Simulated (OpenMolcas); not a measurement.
**triplet SiF2, step by step**

Aim: the energy (UHF/STO-3G), then a single-point energy (CASSCF(2,2)/STO-3G), then a single-point energy (CASPT2(2,2)/STO-3G), then the energy (SC-NEVPT2(2,2)/STO-3G), then a single-point energy (MRCI(2,2)/STO-3G) of triplet SiF2. 

The results are computed with OpenMolcas 26.06.

1 further run of the same task is left out (for a known fault of the program).

**What is known from experiment.**

The species is the free difluorosilylene molecule, with a singlet ground state, X ¹A₁. All values are taken from reference works.

Geometry offers the most direct comparison. Microwave spectroscopy gives an equilibrium Si–F distance of 1.590 Å and an equilibrium F–Si–F angle of 100.8° [5], which correspond to the minimum of a calculated potential surface. The effective r₀ angle is 101.0° [4]. The rotational constants A₀ = 1.021, B₀ = 0.294 and C₀ = 0.228 cm⁻¹ [4] belong to the ground vibrational level, so constants computed from a static geometry differ from them by vibrational averaging.

For the gas, the symmetric stretch is given as 853 cm⁻¹ and the bend as 344 cm⁻¹ [3]. A second compilation puts the bend at 345 cm⁻¹, listed with matrix data but possibly from gas-phase work, and the symmetric and antisymmetric stretches of the matrix-isolated molecule at 851.5 and 864.6 cm⁻¹ [2]. These are observed fundamentals. Harmonic frequencies should lie above them, by roughly 10 cm⁻¹ for the stretches and less for the bend. The matrix values also contain a shift due to the host, which a calculation on the free molecule leaves out.

The electric dipole moment of the singlet is 1.23 ± 0.02 D [1].

Two excited states have r₀ structures from electronic spectroscopy. The triplet ³B₁ has a bond length of 1.586 Å and an angle of 113.1°, and the singlet ¹B₁ has 1.601 Å and 115.9° [3]. The origin T₀₀ of the triplet lies 26319.478 cm⁻¹ above the ground state [3]. It connects the lowest vibrational levels of the two states, so its counterpart is the adiabatic energy difference corrected for the change in zero-point energy, not the vertical excitation energy. The singlet A ¹B₁ is excited from the ground state at 225 nm in laser-induced fluorescence on fluorine-containing plasmas [6]. That wavelength marks a vibronic transition and is likewise no measure of the vertical energy.

The enthalpy of formation is much less settled. The values for the gas are −638 ± 6 kJ/mol at 298 K [9], −619 ± 17 kJ/mol from tensimetric work [7], −587.85 kJ/mol [8] and −582 kJ/mol from transpiration measurements [7]. The first two agree within their uncertainties. The last two are older values and carry less weight. With 56 kJ/mol between the extremes, the set can expose a gross error in a computed enthalpy but cannot rank good methods.

The first ionisation energy of 11.29 ± 0.1 eV, from retarding-potential-difference electron impact [10], is an old threshold. Later values are lower, near 10.8 eV, and it is a poor target for calculation.

Sources

[1] a printed reference work, on gas-phase electric dipole moments of inorganic molecules
[2] a printed reference work, on vibrational frequencies of triatomic metal halides
[3] a printed reference work, on spectroscopy of triatomic heavy carbene analogs
[4] a printed reference work, on rotational constants and geometry of small molecules
[5] a printed reference work, on gas-phase molecular structures of inorganic molecules
[6] a printed reference work, on laser-induced fluorescence detection of plasma species
[7] a printed reference work, on structures and heats of formation of silylenes
[8] a printed reference work, on thermochemical and exergy tables of inorganic chemicals
[9] a printed reference work, on enthalpies of formation of free radicals
[10] a printed reference work, on ionization and appearance potentials of silicon compounds

The runs below aren't set against these values.

### 1 The system as given

SiF2: 3 atoms, total charge 0, spin state triplet. SMILES of the parent species: `F[Si]F`. The shape is that of a PBE0-D4/def2-TZVP optimisation. That shape belongs to the parent species and isn't relaxed for this state.

Bond lengths: F1–Si2 1.602 Å, Si2–F3 1.602 Å. Angles: F1–Si2–F3 100.6°.

### 2 A single-point energy at UHF/STO-3G (run 1)

File step1.inp:

```
* F2Si Hartree-Fock
>>> EXPORT MOLCAS_PRINT=2
&GATEWAY
BasLib=$CurrDir
BasisSet
F.STO-3G....
F1 0.166300 1.246800 0.229400 angstrom
F3 0.428600 -1.200400 0.100700 angstrom
End of Basis
BasisSet
Si.STO-3G....
Si2 -0.594900 -0.046400 -0.330100 angstrom
End of Basis
&SEWARD
&SCF
UHF
Spin=3
Scramble=0.25
PrOrbitals=1 1
```

The basis set STO-3G is read from a file made from the Basis Set Exchange's data (not shown).

The run is started by

```console
$ export MOLCAS_MEM=1860
$ pymolcas step1.inp > step1.log
```

Standard output:

```text
--- Start Module: gateway ---
[...]
--- Stop Module: gateway /rc=_RC_ALL_IS_WELL_ ---
--- Start Module: seward ---
[...]
      Basis functions           19
--- Stop Module: seward /rc=_RC_ALL_IS_WELL_ ---
--- Start Module: scf ---
[...]
       Convergence after  16 Iterations
[...]
::    Total SCF energy                               -481.5809338558
[...]
      Total spin, S                                     1.0024189239
[...]
      Total electronic charge=   32.000000
      Total            charge=   -0.000000
[...]
      Dipole Moment (debye):
      Origin of the operator (angstrom)=   -0.0810   -0.0063   -0.0449
                   X= -2.1013E+00               Y= -1.6389E-01               Z= -1.1660E+00           Total=  2.4087E+00
      Quadrupole Moment (debye*angstrom):
[...]
--- Stop Module: scf /rc=_RC_ALL_IS_WELL_ ---
[...]
```

Run time: 1.8 s. Hardware: 1 thread of Arm Neoverse V1, shared host; peak memory 0.37 GiB.

### 3 A single-point energy at CASSCF(2,2)/STO-3G (run 2)

File step2.inp:

```
&GATEWAY
BasLib=$CurrDir
BasisSet
F.STO-3G....
F1 0.166300 1.246800 0.229400 angstrom
F3 0.428600 -1.200400 0.100700 angstrom
End of Basis
BasisSet
Si.STO-3G....
Si2 -0.594900 -0.046400 -0.330100 angstrom
End of Basis
&SEWARD
&RASSCF
FileOrb=$CurrDir/step1.UnaOrb
Spin=3
Nactel=2 0 0
Inactive=15
Ras2=2
OrbListing=Nothing
OrbAppear=Compact
```

The basis set STO-3G is read from a file made from the Basis Set Exchange's data (not shown).

The run is started by

```console
$ export MOLCAS_MEM=1860
$ pymolcas step2.inp > step2.log
```

Standard output:

```text
--- Start Module: gateway ---
[...]
--- Stop Module: gateway /rc=_RC_ALL_IS_WELL_ ---
--- Start Module: seward ---
[...]
      Basis functions           19
--- Stop Module: seward /rc=_RC_ALL_IS_WELL_ ---
--- Start Module: rasscf ---
[...]
      Number of active orbitals                  2
[...]
      Spin quantum number                      1.0
[...]
      Active orbitals                            2
[...]
      Number of CSFs                             1
[...]
      Number of root(s) required                 1
[...]
      Convergence after  9 iterations
[...]
      printout of CI-coefficients larger than  0.05 for root  1
      energy=    -481.579395
      conf/sym  11     Coeff  Weight
             1  uu   1.00000 1.00000
      Natural orbitals and occupation numbers for root  1
      sym 1:   1.000000   1.000000
      ************************************************************************************************************************
      *                                                    Final results                                                     *
[...]
::    RASSCF root number  1 Total energy:   -481.57939529
[...]
      Total electronic charge=   32.000000
      Total            charge=   -0.000000
[...]
      Dipole Moment (debye):
      Origin of the operator (angstrom)=   -0.0810   -0.0063   -0.0449
                   X= -2.1857E+00               Y= -1.7047E-01               Z= -1.2128E+00           Total=  2.5054E+00
      Quadrupole Moment (debye*angstrom):
[...]
--- Stop Module: rasscf /rc=_RC_ALL_IS_WELL_ ---
[...]
```

Run time: 1.8 s. Hardware: 1 thread of Arm Neoverse V1, shared host; peak memory 0.37 GiB.

### 4 A single-point energy at CASPT2(2,2)/STO-3G (run 3)

File step3.input:

```
* F2Si CASPT2

&GATEWAY
 BasLib = $CurrDir
 BasisSet
 F.STO-3G....
 F1 0.166300 1.246800 0.229400 angstrom
 F3 0.428600 -1.200400 0.100700 angstrom
 End of Basis
 BasisSet
 Si.STO-3G....
 Si2 -0.594900 -0.046400 -0.330100 angstrom
 End of Basis

&SEWARD

&RASSCF
 FileOrb = $CurrDir/step2.RasOrb
 Spin = 3
 Nactel = 2 0 0
 Inactive = 15
 Ras2 = 2
 OrbListing = Nothing
 OrbAppear = Compact

&CASPT2
 Imaginary = 0.1
 Frozen = 7
```

The basis set STO-3G is read from a file made from the Basis Set Exchange's data (not shown).

The run is started by

```console
$ export MOLCAS_MEM=1860
$ pymolcas step3.input > step3.log
```

Standard output:

```text
--- Start Module: gateway ---
[...]
--- Stop Module: gateway /rc=_RC_ALL_IS_WELL_ ---
[...]
      Basis functions           19
[...]
--- Start Module: rasscf ---
[...]
      Number of active orbitals                  2
[...]
      Spin quantum number                      1.0
[...]
      Active orbitals                            2
[...]
      Number of CSFs                             1
[...]
      Number of root(s) required                 1
[...]
      Convergence after  4 iterations
[...]
      printout of CI-coefficients larger than  0.05 for root  1
      energy=    -481.579395
      conf/sym  11     Coeff  Weight
             1  uu   1.00000 1.00000
      Natural orbitals and occupation numbers for root  1
      sym 1:   1.000000   1.000000
      ************************************************************************************************************************
      *                                                    Final results                                                     *
[...]
::    RASSCF root number  1 Total energy:   -481.57939529
[...]
      Total electronic charge=   32.000000
      Total            charge=   -0.000000
[...]
      Dipole Moment (debye):
      Origin of the operator (angstrom)=   -0.0810   -0.0063   -0.0449
                   X= -2.1857E+00               Y= -1.7047E-01               Z= -1.2128E+00           Total=  2.5054E+00
      Quadrupole Moment (debye*angstrom):
[...]
--- Stop Module: rasscf /rc=_RC_ALL_IS_WELL_ ---
--- Start Module: caspt2 ---
[...]
 ###    WARNING: User changed nr of frozen orbitals.                         ###
 ###############################################################################
[...]
      E2 (Variational):          -0.0521020069
      Total energy:            -481.6314972919
[...]
      Reference weight:           0.97249
[...]
::    CASPT2 Root  1     Total energy:   -481.63149729
[...]
--- Stop Module: caspt2 /rc=_RC_ALL_IS_WELL_ ---
[...]
```

Wall time 1.8 s (1 thread of Arm Neoverse V1, shared host); peak memory 0.37 GiB.

### 5 The energy at SC-NEVPT2(2,2)/STO-3G (run 4)

File step4.input:

```
&gateway
 baslib
 $CurrDir
 basisset
 F.STO-3G....
 F1 0.166300 1.246800 0.229400 angstrom
 F3 0.428600 -1.200400 0.100700 angstrom
 End of Basis
 basisset
 Si.STO-3G....
 Si2 -0.594900 -0.046400 -0.330100 angstrom
 End of Basis

&seward

&rasscf
 fileorb
 $CurrDir/step2.RasOrb
 spin
 3
 nactel
 2 0 0
 inactive
 15
 ras2
 2
 orblisting
 Nothing
 orbappear
 Compact

&caspt2
 sc-nevpt2
 frozen
 7
```

The basis set STO-3G is read from a file made from the Basis Set Exchange's data (not shown).

The run is started by

```console
$ export MOLCAS_MEM=1860
$ pymolcas step4.input > step4.log
```

Standard output:

```text
--- Start Module: gateway ---

                                              &GATEWAY

                       available to each process: 1.9 GB of memory, 1 thread

 Basis Set     1 Label: F.STO-3G....
 Basis set is read from library:.
 basistype.tbl is not found

 Basis Set     2 Label: SI.STO-3G....
 Basis set is read from library:.
 basistype.tbl is not found

++    Symmetry information:
      ---------------------

                    Character Table for C1

                             E
                    a        1  x, y, xy, Rz, z, xz, Ry, yz, Rx, I
--

++    Basis set information:
      ----------------------

      Basis set label: F.STO-3G.........

[... 172 lines left out ...]
                                         RASSCF iterations: Energy and convergence statistics
[... 19 lines left out ...]
      printout of CI-coefficients larger than  0.05 for root  1
[... 4 lines left out ...]
      Natural orbitals and occupation numbers for root  1
[... 10 lines left out ...]
      RASSCF energy for state  1                   -481.57939529
[... 13 lines left out ...]
      Von Neumann Entropy (Root   1) =  1.00000
[... 57 lines left out ...]
      Spin density orbitals for root   1 are written to the SPDORB.1 file
[... 74 lines left out ...]
 Compute H0 matrices for state    1
[... 4 lines left out ...]
********************************************************************************
  NEVPT2 EQUATION SOLUTION
--------------------------------------------------------------------------------
 ###############################################################################
 ###    Location: AixRd                                                      ###
 ###    File: LUCIEX                                                         ###
 ###    Premature abort while reading buffer from disk                       ###
 ###    End of file reached                                                  ###
 ###############################################################################

--- Stop Module: caspt2 /rc=-6 ---

.########################.
.# Non-zero return code #.
.########################.

    Timing: Wall=1.56 User=1.15 System=0.40
```

Wall time 1.8 s (1 thread of Arm Neoverse V1, shared host); peak memory 0.37 GiB.

The run ended with an error.

### 6 The energy at MRCI(2,2)/STO-3G (run 5)

File step5.inp:

```
* F2Si MRCI

&GATEWAY
  BasLib=$CurrDir
  BasisSet
  F.STO-3G....
  F1 0.166300 1.246800 0.229400 angstrom
  F3 0.428600 -1.200400 0.100700 angstrom
  End of Basis
  BasisSet
  Si.STO-3G....
  Si2 -0.594900 -0.046400 -0.330100 angstrom
  End of Basis

&SEWARD

&RASSCF
  FileOrb=$CurrDir/step2.RasOrb
  Spin=3
  Nactel=2 0 0
  Inactive=15
  Ras2=2
  OrbListing=Nothing
  OrbAppear=Compact

&MOTRA
  LumOrb
  Frozen=7

&GUGA
  Electrons=18
  Spin=3
  Inactive=8
  Active=2
  CIAll=1

&MRCI
  SDCI
```

The basis set STO-3G is read from a file made from the Basis Set Exchange's data (not shown).

The run is started by

```console
$ export MOLCAS_MEM=1860
$ pymolcas step5.inp > step5.log
```

Standard output:

```text
--- Start Module: gateway ---
[...]
--- Stop Module: gateway /rc=_RC_ALL_IS_WELL_ ---
[...]
      Basis functions           19
[...]
      Number of active orbitals                  2
[...]
      Spin quantum number                      1.0
[...]
      Active orbitals                            2
[...]
      Number of CSFs                             1
[...]
      Number of root(s) required                 1
[...]
      Convergence after  4 iterations
[...]
      printout of CI-coefficients larger than  0.05 for root  1
      energy=    -481.579395
      conf/sym  11     Coeff  Weight
             1  uu   1.00000 1.00000
      Natural orbitals and occupation numbers for root  1
      sym 1:   1.000000   1.000000
      ************************************************************************************************************************
      *                                                    Final results                                                     *
[...]
::    RASSCF root number  1 Total energy:   -481.57939529
[...]
      Dipole Moment (debye):
      Origin of the operator (angstrom)=   -0.0810   -0.0063   -0.0449
                   X= -2.1857E+00               Y= -1.7047E-01               Z= -1.2128E+00           Total=  2.5054E+00
      Quadrupole Moment (debye*angstrom):
[...]
      *** WARNING: Default frozen orbitals is overwritten by user input.
      *** Default values:   4
[...]
--- Start Module: guga ---
[...]
--- Stop Module: guga /rc=_RC_ALL_IS_WELL_ ---
--- Start Module: mrci ---
[...]
       (But an ACPF correction will be computed)
       USE THE DEFAULT ACPF G-VALUE GFAC=  0.11111111111111110
[...]
                      CI ENERGY:  -481.64473481
[...]
                ACPF CORRECTION:    -0.00361246
[...]
      Total electronic charge=   32.000000
      Total            charge=   -0.000000
[...]
     ACPF CORRECTION:     -0.00361246
[...]
  CI State   1     Total energy:   -481.64473481     QDav:     -0.00409230     QACPF:     -0.00361246
[...]
--- Stop Module: mrci /rc=_RC_ALL_IS_WELL_ ---
[...]
```

Run time: 2 s. Hardware: 1 thread of Arm Neoverse V1, shared host; peak memory 0.37 GiB.

### 7 What came out

| quantity | value |
| --- | --- |
| run 1, UHF/STO-3G: total energy | -481.58093 Eh |
| run 1, UHF/STO-3G: dipole moment | 2.41 D |
| run 1, UHF/STO-3G: HOMO energy (highest over α and β) | -3.95 eV |
| run 1, UHF/STO-3G: LUMO energy (lowest over α and β) | 4.11 eV |
| run 1, UHF/STO-3G: ⟨S²⟩ | 2.007 |
| run 2, CASSCF(2,2)/STO-3G: total energy | -481.57940 Eh |
| run 2, CASSCF(2,2)/STO-3G: dipole moment (CASSCF density) | 2.51 D |
| run 3, CASPT2(2,2)/STO-3G: total energy | -481.63150 Eh |
| run 3, CASPT2(2,2)/STO-3G: dipole moment (CASSCF density) | 2.51 D |
| run 5, MRCI(2,2)/STO-3G: total energy | -481.64473 Eh |
| run 5, MRCI(2,2)/STO-3G: dipole moment (CASSCF density) | 2.51 D |
| run 4, SC-NEVPT2(2,2)/STO-3G | no result (crashed) |

Mulliken charges (run 2, CASSCF(2,2)/STO-3G) run from -0.31 on F1 to +0.62 on Si2; they depend strongly on the basis. Mulliken charges (run 3, CASPT2(2,2)/STO-3G) of the CASSCF density run from -0.31 on F1 to +0.62 on Si2; they depend strongly on the basis. 1 of the 5 runs did not end normally.
